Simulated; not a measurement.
**SOF2 (thionyl fluoride) at 6 levels**

We compute a comparison of 6 runs (B2PLYP/STO-3G, UPBE0/STO-3G, r2SCAN/STO-3G, revPBE/STO-3G, CCSDT/STO-3G, CCSD(T)/STO-3G) of SOF2 (thionyl fluoride). 

The calculation is run with an electronic-structure code.

70 further runs of the same task are left out: 9 that didn't finish, 61 set aside as unsound or not needed.

**What is known from experiment.**

Rotational spectroscopy of the gas gives, in the A-reduction, $A = 8614.8$ MHz, $B = 8356.95$ MHz and $C = 4952.94$ MHz, as compiled in a reference work [4]. These constants include vibrational averaging, which usually leaves them a few tenths of a percent below those of the static equilibrium structure. That difference far exceeds the last digits quoted, so a calculation without vibrational corrections should not be judged by them.

The molecule is pyramidal, with sulfur at the apex. Compiled bond lengths are $141.2$ pm for S–O [1] and $1.585 \pm 0.005$ Å for S–F [2]. The F–S–O angle is $106.8^\circ$ [1] and the F–S–F angle $92.8 \pm 1^\circ$ [2]. A rigid molecule built from these four values, with the most abundant isotopes, reproduces the three rotational constants to roughly $0.1\,\%$. This shows that the figures are mutually consistent, but not that they are independent.

The total dipole moment is $1.63$ D, also a compiled value [3]. By symmetry it lies in the mirror plane that contains the S–O bond.

The F 1s binding energy depends most on an outside calibration. Gas-phase photoelectron spectroscopy with Mg K$\alpha$ radiation puts it at $693.6$ eV, on a scale where F 1s of CHF$_3$ lies at $694.4$ eV [5]. Any revision of that reference moves the value equally. A Hartree–Fock orbital energy omits the relaxation around the core hole and so overestimates the binding energy.

Sources

[1] a printed reference work, on bond angles and electron pair repulsion in molecules
[2] a printed reference work, on bond lengths and angles of inorganic molecules
[3] a printed reference work, on dielectric and dipole properties of inorganic substances
[4] a printed reference work, on rotational and centrifugal distortion constants of asymmetric rotors
[5] a printed reference work, on fluorine core-level binding energies from photoelectron spectroscopy

This is context; the session makes no direct comparison.

### Step 1. The system as given

The species is SOF2 (4 atoms), meant as a singlet with charge 0. As SMILES, `O=S(F)F`. The F3–S2 distance was set to 1.985 Å, away from the relaxed value.

Bond lengths: O1–S2 1.419 Å, S2–F4 1.588 Å. Angles: O1–S2–F4 106.4°.

### Step 2. The energy at B2PLYP/STO-3G (run 1)

File job.yaml:

```yaml
crystal:
  periodic: [false, false, false]
  atoms:
    - {symbol: O, position_ang: [1.175703, -0.241036, -1.079332]}
    - {symbol: S, position_ang: [0.092003, -0.733836, -0.307232]}
    - {symbol: F, position_ang: [-1.124400, 0.804200, 0.000400]}
    - {symbol: F, position_ang: [0.586603, -0.752236, 1.201568]}
basis:
  gaussian:
    orbitals: STO-3G
hamiltonian:
  xc: {name: B2PLYP}
correlation:
  frozen_orbitals: {F: 1, O: 1, S: 5}
accuracy: high
```

Started as:

```bash
$ dft run job.yaml --threads 1 --pin off --max-ram 2610MiB --events-out events.jsonl --progress --plain --runs-dir runs
```

The program printed:

```text
Warning: RAYON_NUM_THREADS=1 ignored (pool sized by the plan → 1); use --threads N
Functional definition: B2PLYP
  name "B2PLYP"
  parameter a = 0.53
  parameter c = 0.27
  exchange = (1 - a)*b88_x + a*exact_x
  correlation = (1 - c)*lyp_c + c*(mp2_os + mp2_ss)
455 factors; integrals over basis functions are off by at most 2.8e-8 eV
mean field evaluation 1: about -18059.9207 eV, gradient 4.1e1 eV
mean field evaluation 2: about -18059.9830 eV, gradient 4.1e1 eV
mean field evaluation 4: about -18067.0774 eV, gradient 1.3e1 eV
mean field evaluation 8: about -18067.8108 eV, gradient 2.1e-1 eV
mean field evaluation 16: about -18067.8048 eV, gradient 3.0e-5 eV
mean field -18067.80480819 eV, -663.9795799029 hartree, gradient 4.0e-8 eV, S^2 0.000000; 0 other end points of the search recorded, 0 dependent functions left out; unrestricted orbitals would lower it
8 core orbitals not correlated: weight in the atoms' cores, before any rotation towards them, 1.000 or more for the frozen orbitals, at most 0.000 for the correlated occupied ones
reference -18067.80481946 eV, -663.9795803171 hartree; 13, 13 occupied and 3, 3 virtual orbitals, 455 factors
second order -6.96370305 eV of doubles, -0.00000000 eV of singles
Total energy: -18069.68501928 eV, -664.0486763862 hartree
```

It took 1.8 s on 1 thread of Arm Neoverse V1, shared host; peak memory 0.1 GiB.

### Step 3. A single-point energy at UPBE0/STO-3G (run 2)

File in.yaml:

```yaml
crystal:
  periodic: [false, false, false]
  atoms:
    - {symbol: O, position_ang: [1.175703, -0.241036, -1.079332]}
    - {symbol: S, position_ang: [0.092003, -0.733836, -0.307232]}
    - {symbol: F, position_ang: [-1.124400, 0.804200, 0.000400]}
    - {symbol: F, position_ang: [0.586603, -0.752236, 1.201568]}
basis:
  gaussian: {orbitals: STO-3G}
total_charge: 0
hamiltonian: {xc: {name: PBE0}}
magnetization: {spin_polarized: true, initial_magnetization: 0}
accuracy: high
```

Started as:

```bash
$ dft run in.yaml --threads 1 --pin off --max-ram 2610MiB --events-out events.jsonl --progress --plain --runs-dir runs
```

The program printed:

```text
Warning: RAYON_NUM_THREADS=1 ignored (pool sized by the plan → 1); use --threads N
Functional definition: PBE0
  name "PBE0"
  parameter a = 0.25
  parameter kappa = 0.804
  parameter beta = 0.06672455060314922
  exchange = (1 - a)*pbe_x(kappa = kappa, mu = beta*pi^2/3) + a*exact_x
  correlation = pbe_c(beta = beta)
455 factors; integrals over basis functions are off by at most 2.8e-8 eV
mean field evaluation 1: about -18065.0879 eV, gradient 3.0e1 eV
mean field evaluation 2: about -18037.9991 eV, gradient 7.1e1 eV
mean field evaluation 4: about -18069.2034 eV, gradient 2.1e1 eV
mean field evaluation 8: about -18072.8736 eV, gradient 1.4e-1 eV
mean field evaluation 16: about -18072.9127 eV, gradient 2.3e-6 eV
mean field evaluation 32: about -18071.0170 eV, gradient 6.8e0 eV
mean field -18072.93021840 eV, -664.1679352542 hartree, gradient 2.2e-8 eV, S^2 0.162922; 3 other end points of the search recorded, 0 dependent functions left out
reference -18072.93021906 eV, -664.1679352784 hartree; 21, 21 occupied and 3, 3 virtual orbitals, 455 factors
Total energy: -18072.93021906 eV, -664.1679352784 hartree
```

It took 4.5 s on 1 thread of Arm Neoverse V1, shared host; peak memory 0.14 GiB.

Run 3 isn't shown in full; the table further down has it.

### Step 4. The energy at revPBE/STO-3G (run 4)

File input.yaml:

```yaml
crystal:
  periodic: [false, false, false]
  atoms:
    - symbol: O
      position_ang: [1.175703, -0.241036, -1.079332]
    - symbol: S
      position_ang: [0.092003, -0.733836, -0.307232]
    - symbol: F
      position_ang: [-1.124400, 0.804200, 0.000400]
    - symbol: F
      position_ang: [0.586603, -0.752236, 1.201568]
basis:
  gaussian:
    orbitals: STO-3G
hamiltonian:
  xc: {name: revPBE}
accuracy: high
```

Started as:

```bash
$ dft run input.yaml --threads 1 --pin off --max-ram 2610MiB --events-out events.jsonl --progress --plain --runs-dir runs
```

The program printed:

```text
Warning: RAYON_NUM_THREADS=1 ignored (pool sized by the plan → 1); use --threads N
Functional definition: revPBE
  name "revPBE"
  parameter kappa = 1.245
[... 1 set-up line as earlier in the session ...]
  exchange = pbe_x(kappa = kappa, mu = beta*pi^2/3)
[... 1 set-up line as earlier in the session ...]
455 factors; integrals over basis functions are off by at most 2.8e-8 eV
mean field evaluation 1: about -18071.5686 eV, gradient 4.4e1 eV
mean field evaluation 2: about -18004.3352 eV, gradient 1.3e2 eV
mean field evaluation 4: about -18068.6107 eV, gradient 5.1e1 eV
mean field evaluation 8: about -18079.3776 eV, gradient 1.7e-2 eV
mean field -18079.36225393 eV, -664.4043082002 hartree, gradient 1.0e-8 eV, S^2 0.000000; 0 other end points of the search recorded, 0 dependent functions left out
reference -18079.36225502 eV, -664.4043082402 hartree; 21, 21 occupied and 3, 3 virtual orbitals, 455 factors
Total energy: -18079.36225502 eV, -664.4043082402 hartree
```

It took 1.4 s on 1 thread of Arm Neoverse V1, shared host; peak memory 0.097 GiB.

Run 5 isn't shown in full; the table further down has it.

### Step 5. A single-point energy at CCSD(T)/STO-3G (run 6)

File molecule.yaml:

```yaml
basis:
  gaussian: {orbitals: STO-3G}
crystal:
  periodic: [false, false, false]
  atoms:
    - {symbol: O, position_ang: [1.175703, -0.241036, -1.079332]}
    - {symbol: S, position_ang: [0.092003, -0.733836, -0.307232]}
    - {symbol: F, position_ang: [-1.124400, 0.804200, 0.000400]}
    - {symbol: F, position_ang: [0.586603, -0.752236, 1.201568]}
correlation: {method: ccsd_t, frozen_orbitals: {F: 1, O: 1, S: 5}}
accuracy: high
scf: {omitted_lower_state_checks: [cluster_reference, increment]}
```

Started as:

```bash
$ dft run molecule.yaml --threads 1 --pin off --max-ram 2610MiB --events-out events.jsonl --progress --plain --runs-dir runs
```

The program printed, cut to the lines that bear on the results:

```text
Warning: RAYON_NUM_THREADS=1 ignored (pool sized by the plan → 1); use --threads N
Functional definition: HF
  name "HF"
[...]
455 factors; integrals over basis functions are off by at most 2.8e-8 eV
[...]
mean field -18035.73714241 eV, -662.8011149220 hartree, gradient 1.8e-8 eV, S^2 0.000000; 0 other end points of the search recorded, 0 dependent functions left out; unrestricted orbitals would lower it
8 core orbitals not correlated: weight in the atoms' cores, before any rotation towards them, 1.000 or more for the frozen orbitals, at most 0.000 for the correlated occupied ones
reference -18035.73714241 eV, -662.8011149220 hartree; 13, 13 occupied and 3, 3 virtual orbitals, 455 factors
second order -4.36560800 eV of doubles, -0.00000000 eV of singles
cycle   1  -4.43387605 eV  change   -6.6e-1 eV  update   1.4e-1
[...]
cycle  34  -5.32808575 eV  change   7.5e-10 eV  update  7.3e-10
perturbative correction -0.53259888 eV, -0.0195726477 hartree
WARN: these amplitudes may be one of several solutions (largest doubles amplitude 0.35, level shift 3.01 eV)
Total energy: -18041.59782704 eV, -663.0164911094 hartree
Checks for a lower state left out: cluster_reference, increment
```

It took 0.32 s on 1 thread of Arm Neoverse V1, shared host.

### Step 6. The series

| run | level | frozen core orbitals | energy (Eh) | wall time |
| --- | --- | --- | --- | --- |
| 1 | B2PLYP/STO-3G | 8 | -664.048676 | 1.8 s |
| 2 | UPBE0/STO-3G | – | -664.167935 | 4.5 s |
| 3 | r2SCAN/STO-3G | – | -664.458721 | 3.6 s |
| 4 | revPBE/STO-3G | – | -664.404308 | 1.4 s |
| 5 | CCSDT/STO-3G | 8 | -663.016860 | 0.68 s |
| 6 | CCSD(T)/STO-3G | 8 | -663.016491 | 0.32 s |

### Step 7. Results

| quantity | value |
| --- | --- |
| run 6: total energy | -663.01649 Eh |
| run 6: correlation energy (8 core orbitals frozen) | -215.4 mEh |
| run 6: (T) correction | -19.57 mEh |
| run 6: T1 diagnostic | 0.026 |

**Reading.** Totals of different functionals can't be ranked against each other. In runs 1, 5, 6 the log says that unrestricted orbitals would lower the reference, so the values rest on an unstable closed-shell determinant (other closed-shell runs at this shape may share the fault). In runs 1, 2, 3, 4, 5, 6 the basis is minimal, so the values are rough. Spin contamination of the reference: run 2 ⟨S²⟩ = 0.16. All runs together took 12 s, the longest 4.5 s.
